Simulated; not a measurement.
**KNa: energies up the ladder**

Aim: energies up the ladder, for KNa, with the cost of each level.

Program: an electronic-structure code. Level of theory: the levels named in each step. These are calculated values, not measurements.

12 further runs of the same task are left out: 12 for a known fault of the program.

## (1) The starting structure

Bond lengths: Na1–K2 3.550 Å.

Coordinates:

```xyz
2

Na    0.0000    0.0000   -0.2508
K     0.0000    0.0000    3.2994
```

## (2) Single point, wB97M-V/def2-TZVPP

input.yaml reads:

```yaml
crystal:
  periodic: [false, false, false]
  atoms:
    - { symbol: Na, position_ang: [0.0, 0.0, -0.25080448] }
    - { symbol: K, position_ang: [0.0, 0.0, 3.29942448] }
basis:
  gaussian: { orbitals: def2-TZVPP }
hamiltonian:
  xc: { name: wB97M-V }
```

The run is started by

```bash
$ dft run input.yaml --threads 2 --pin off --max-ram 5120MiB --backend cpu --events-out ev --progress --plain --runs-dir out
```

The runs that follow: Single point, B2PLYP/def2-TZVPP; Single point, LDA/def2-TZVPP; The cation of multiplicity 2 at the same geometry, wB97M-V/def2-TZVPP; The cation of multiplicity 2 at the same geometry, B2PLYP/def2-TZVPP.

Before running it: what results should come out? Wanted: vertical ionisation energy, B2PLYP/def2-TZVPP.

The runs gave:

```
                                     quantity     value
vertical ionisation energy, B2PLYP/def2-TZVPP  4.487 eV
```

A measured ionisation energy of KNa is 4.41636 eV (a printed reference work, data compilation); the calculated 4.49 eV misses it by +0.07 eV. The calculated value is vertical, without zero-point energy; a measured adiabatic one lies lower.

**Sources of the measured values.**

A printed reference work, data compilation reports, for the gas of KNa: ionisation energy 4.41636 ± 0.00017 eV.

Time and hardware: 5 timed runs behind this (inputs of 2 atoms) took 0.46 to 6.3 s of wall time each (median 2.1 s), on 2 threads of Intel Xeon Platinum 8259CL (Skylake/Cascade Lake). Among them: LDA/def2-TZVPP single point, 0.46 s; B2PLYP/def2-TZVPP single point, 1.2 s; wB97M-V/def2-TZVPP single point, 3 s. The times give a sense of scale, and aren't a controlled comparison. The hosts were shared with other jobs. The program was a development build.
